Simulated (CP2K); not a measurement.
# NaI (Sodium Iodide), step by step

Aim: a series of 8 runs (MP2/ccGRB-T, UMP2/ccGRB-T) of INa. The setting varied is the cutoff. 

The results are computed with CP2K 2026.2.

8 further runs of the same task are left out: 8 set aside as unsound or not needed.

**What is known from experiment.**

The values below are for the diatomic molecule in the gas phase and come from reference works; they suit a general comparison better than a fine test.

The equilibrium bond length $R_e$ is $2.711\ \text{Å}$ [7]. The electric dipole moment is $9.236\ \mathrm{D}$ [5], also given as $9.24\ \mathrm{D}$ [4]. The nuclear quadrupole coupling of $^{127}\mathrm{I}$ has a magnitude of $259.87\ \mathrm{MHz}$ [8]; this is an old value, and later measurements differ from it slightly.

The dissociation energy $D_0$, counted from the vibrational ground state, is $3.00\ \mathrm{eV}$ [7]. Another compilation gives the bond energy as $297\ \mathrm{kJ\,mol^{-1}}$ [6], or about $3.1\ \mathrm{eV}$. Spin-orbit coupling in the free iodine atom lowers the dissociation limit by about $0.3\ \mathrm{eV}$, so a calculation without it gives too strong a bond. Zero-point motion matters far less, placing $D_0$ only about $0.02\ \mathrm{eV}$ below the well depth.

The first ionisation energy is listed as $7.64\ \mathrm{eV}$ [3]. An appearance potential of $8.7 \pm 0.3\ \mathrm{eV}$ for the parent ion $\mathrm{NaI^+}$, measured on the vapour [2], is an old result from linear extrapolation and lies about $1\ \mathrm{eV}$ above the photoionisation threshold; the lower value is therefore preferred. The electron affinity of the molecule is $0.865 \pm 0.01\ \mathrm{eV}$ [1].

Sources

[1] a printed reference work, on electron affinities of molecules and radicals
[2] a printed reference work, on appearance potentials of alkali halide vapours
[3] a printed reference work, on ionisation energies of gas-phase atoms and small molecules
[4] a printed reference work, on molecular shape, bond polarity and dipole moments
[5] a printed reference work, on electric dipole moments of small molecules
[6] a printed reference work, on melting points, boiling points and bond dissociation energies
[7] a printed reference work, on ionic bonding in alkali halide molecules
[8] a printed reference work, on nuclear quadrupole coupling in diatomic halides

The runs below aren't set against these values.

## (1) The molecule

NaI has 2 atoms, charge 0, and is taken as a singlet. SMILES: `[Na][I]`. The shape comes from GFN2-xTB, which is rough for such elements, and wasn't checked as a minimum.

Bond lengths: Na1–I2 2.803 Å.

## (2) A single-point energy at MP2/ccGRB-T (core potential) (run 1)

Input file run.inp:

```
&GLOBAL
  PROJECT_NAME run
  RUN_TYPE ENERGY
  PRINT_LEVEL MEDIUM
&END GLOBAL

&FORCE_EVAL
  METHOD QS
  &DFT
    BASIS_SET_FILE_NAME BASIS_ccGRB_UZH
    POTENTIAL_FILE_NAME POTENTIAL_UZH
    ! Quickstep
    &QS
      METHOD GPW
      EPS_DEFAULT 1.0E-10
    &END QS
    ! plane-wave cutoff in Ry
    &MGRID
      CUTOFF 350
      REL_CUTOFF 50
      NGRIDS 4
    &END MGRID
    &POISSON
      PERIODIC NONE
      POISSON_SOLVER MULTIPOLE
    &END POISSON
    ! SCF settings
    &SCF
      SCF_GUESS ATOMIC
      EPS_SCF 1.0E-06
      MAX_SCF 80
      ADDED_MOS 10
      &DIAGONALIZATION
        ALGORITHM STANDARD
      &END DIAGONALIZATION
      &MIXING
        METHOD DIRECT_P_MIXING
        ALPHA 0.4
      &END MIXING
    &END SCF
    ! functional
    &XC
      &XC_FUNCTIONAL NONE
      &END XC_FUNCTIONAL
      ! exact exchange
      &HF
        FRACTION 1
        &SCREENING
          EPS_SCHWARZ 1.0E-09
        &END SCREENING
        &MEMORY
          MAX_MEMORY 1750
        &END MEMORY
      &END HF
      ! correlation from orbitals
      &WF_CORRELATION
        &MP2
          METHOD DIRECT_CANONICAL
        &END MP2
        MEMORY 1500
      &END WF_CORRELATION
    &END XC
    ! extra output
    &PRINT
      &MOMENTS
        PERIODIC F
        REFERENCE COM
        MAX_MOMENT 1
      &END MOMENTS
      &MO ON
        ENERGIES T
        OCCUPATION_NUMBERS T
        NDIGITS 6
        &EACH
          QS_SCF 0
        &END EACH
        ADD_LAST NUMERIC
      &END MO
      &HIRSHFELD OFF
      &END HIRSHFELD
    &END PRINT
  &END DFT
  ! atoms, cell and kinds
  &SUBSYS
    ! vacuum box
    &CELL
      ABC 9.4 9.4 12.2
      PERIODIC NONE
    &END CELL
    &COORD
      Na     0.000000     0.000000     0.000000
      I      0.000000     0.000000     2.803120
    &END COORD
    &TOPOLOGY
      &CENTER_COORDINATES
      &END CENTER_COORDINATES
    &END TOPOLOGY
    &KIND Na
      BASIS_SET ccGRB-T-q9
      POTENTIAL GTH-PBE0-q9
    &END KIND
    &KIND I
      BASIS_SET ccGRB-T-q7
      POTENTIAL GTH-PBE0-q7
    &END KIND
  &END SUBSYS
&END FORCE_EVAL
```

Launch:

```bash
OMP_NUM_THREADS=2 cp2k.psmp run.inp > run.out
```

The program printed, shortened:

```text
CP2K| version string:                                       CP2K version 2026.2
[...]
 GLOBAL| Method name                                                        CP2K
[...]
 GLOBAL| Run type                                                         ENERGY
[...]
 DFT| Spin restricted Kohn-Sham (RKS) calculation                            RKS
 DFT| Multiplicity                                                             1
[...]
 DFT| Charge                                                                   0
[...]
 QS| Method:                                                                 GPW
[...]
 QS| Density cutoff [a.u.]:                                                175.0
[...]
 QS| Relative density cutoff [a.u.]:                                        25.0
[...]
                             - Atoms:                                          2
[...]
                             - Spherical basis functions:                     59
[...]
 Number of electrons:                                                         16
[...]
     1 P_Mix/Diag. 0.40E+00    1.1     0.95428208       -58.8293038036 -5.88E+01
[...]
    16 DIIS/Diag.  0.36E-07    0.2     0.00000002       -59.0447732632 -2.34E-13
  *** SCF run converged in    16 steps ***
[...]
  Overlap energy of the core charge distribution:               0.00000000000000
  Self energy of the core charge distribution:               -129.43975505659739
  Core Hamiltonian energy:                                     37.41414148441216
  Hartree energy:                                              42.00890833888029
  Exchange-correlation energy:                                  0.00000000000000
  Hartree-Fock Exchange energy:                                -9.02806802990249
  Total energy:                                               -59.04477326320742
[...]
                     Mulliken Population Analysis
 #  Atom  Element  Kind  Atomic population                           Net charge
       1     Na       1          8.316927                              0.683073
       2     I        2          7.683073                             -0.683073
 # Total charge                             16.000000                 -0.000000
[...]
  Dipole moment [Debye]
    X=  0.1676410E-09 Y=  0.1676384E-09 Z= -0.1006069E+02  Total=     10.0606895
[...]
 ENERGY| Total FORCE_EVAL ( QS ) energy [hartree]            -59.265000415196354
[...]
```

It took 6.6 s on 2 threads of AMD EPYC 9R45 (Zen 5), shared host; peak memory 0.87 GiB.

## (3) The doublet cation: the energy at UMP2/ccGRB-T (core potential) (run 2)

Input file mol.inp:

```
&GLOBAL
 PROJECT_NAME mol
 RUN_TYPE ENERGY
 PRINT_LEVEL MEDIUM
&END

&FORCE_EVAL
 METHOD QS
 &DFT
  BASIS_SET_FILE_NAME BASIS_ccGRB_UZH
  POTENTIAL_FILE_NAME POTENTIAL_UZH
  CHARGE 1
  MULTIPLICITY 2
  LSD T
  &QS
   METHOD GPW
   EPS_DEFAULT 1.0E-10
  &END
  &MGRID
   CUTOFF 350
   REL_CUTOFF 50
   NGRIDS 4
  &END
  &POISSON
   PERIODIC NONE
   POISSON_SOLVER MULTIPOLE
  &END
  &SCF
   SCF_GUESS ATOMIC
   EPS_SCF 1.0E-06
   MAX_SCF 30
   &OT
    MINIMIZER DIIS
    PRECONDITIONER FULL_SINGLE_INVERSE
   &END
   &OUTER_SCF
    EPS_SCF 1.0E-06
    MAX_SCF 10
   &END
  &END
  &XC
   &XC_FUNCTIONAL NONE
   &END
   &HF
    FRACTION 1
    &SCREENING
     EPS_SCHWARZ 1.0E-09
    &END
    &MEMORY
     MAX_MEMORY 1750
    &END
   &END
   &WF_CORRELATION
    &MP2
     METHOD DIRECT_CANONICAL
    &END
    MEMORY 1500
   &END
  &END
  &PRINT
   &MOMENTS
    PERIODIC F
    REFERENCE COM
    MAX_MOMENT 1
   &END
   &MO_CUBES
    NLUMO 1
    NHOMO -1
    WRITE_CUBE F
   &END
   &HIRSHFELD OFF
   &END
  &END
 &END
 &SUBSYS
  &CELL
   ABC 9.4 9.4 12.2
   PERIODIC NONE
  &END
  &COORD
   Na     0.000000     0.000000     0.000000
   I      0.000000     0.000000     2.803120
  &END
  &TOPOLOGY
   &CENTER_COORDINATES
   &END
  &END
  &KIND Na
   BASIS_SET ccGRB-T-q9
   POTENTIAL GTH-PBE0-q9
  &END
  &KIND I
   BASIS_SET ccGRB-T-q7
   POTENTIAL GTH-PBE0-q7
  &END
 &END
&END
```

Launch:

```bash
OMP_NUM_THREADS=2 cp2k.psmp mol.inp > mol.out
```

The program printed, shortened:

```text
CP2K| version string:                                       CP2K version 2026.2
[...]
 GLOBAL| Method name                                                        CP2K
[...]
 GLOBAL| Run type                                                         ENERGY
[...]
 DFT| Spin unrestricted (spin-polarized) Kohn-Sham calculation               UKS
 DFT| Multiplicity                                                             2
[...]
 DFT| Charge                                                                   1
[...]
 QS| Method:                                                                 GPW
[...]
 QS| Density cutoff [a.u.]:                                                175.0
[...]
 QS| Relative density cutoff [a.u.]:                                        25.0
[...]
                             - Atoms:                                          2
[...]
                             - Spherical basis functions:                     59
[...]
 Number of electrons:                                                          8
[...]
     1 OT DIIS     0.80E-01    1.2     0.15449286       -57.8282272234 -5.78E+01
[...]
    21 OT DIIS     0.80E-01    0.3     0.00000077       -58.7913855769 -7.82E-10
  *** SCF run converged in    21 steps ***
[...]
  Overlap energy of the core charge distribution:               0.00000000000000
  Self energy of the core charge distribution:               -129.43975505659739
  Core Hamiltonian energy:                                     37.27513753925734
  Hartree energy:                                              42.20301337535288
  Exchange-correlation energy:                                  0.00000000000000
  Hartree-Fock Exchange energy:                                -8.82978143495682
  Total energy:                                               -58.79138557694398
[...]
                     Mulliken Population Analysis
 #  Atom  Element  Kind  Atomic population (alpha,beta) Net charge  Spin moment
       1     Na       1         4.084076     4.103530     0.812394    -0.019454
       2     I        2         3.915924     2.896470     0.187606     1.019454
 # Total charge and spin        8.000000     7.000000     1.000000     1.000000
[...]
  Dipole moment [Debye]
    X=  0.1161769E-06 Y= -0.1158024E-04 Z= -0.9190306E+01  Total=      9.1903060
[...]
 HOMO - LUMO gap [eV] :    9.152381
[...]
 ENERGY| Total FORCE_EVAL ( QS ) energy [hartree]            -58.978498188908191
[...]
```

Wall time 24 s (2 threads of AMD EPYC 9R45 (Zen 5), shared host); peak memory 0.91 GiB.

[end of part 1 of 2]
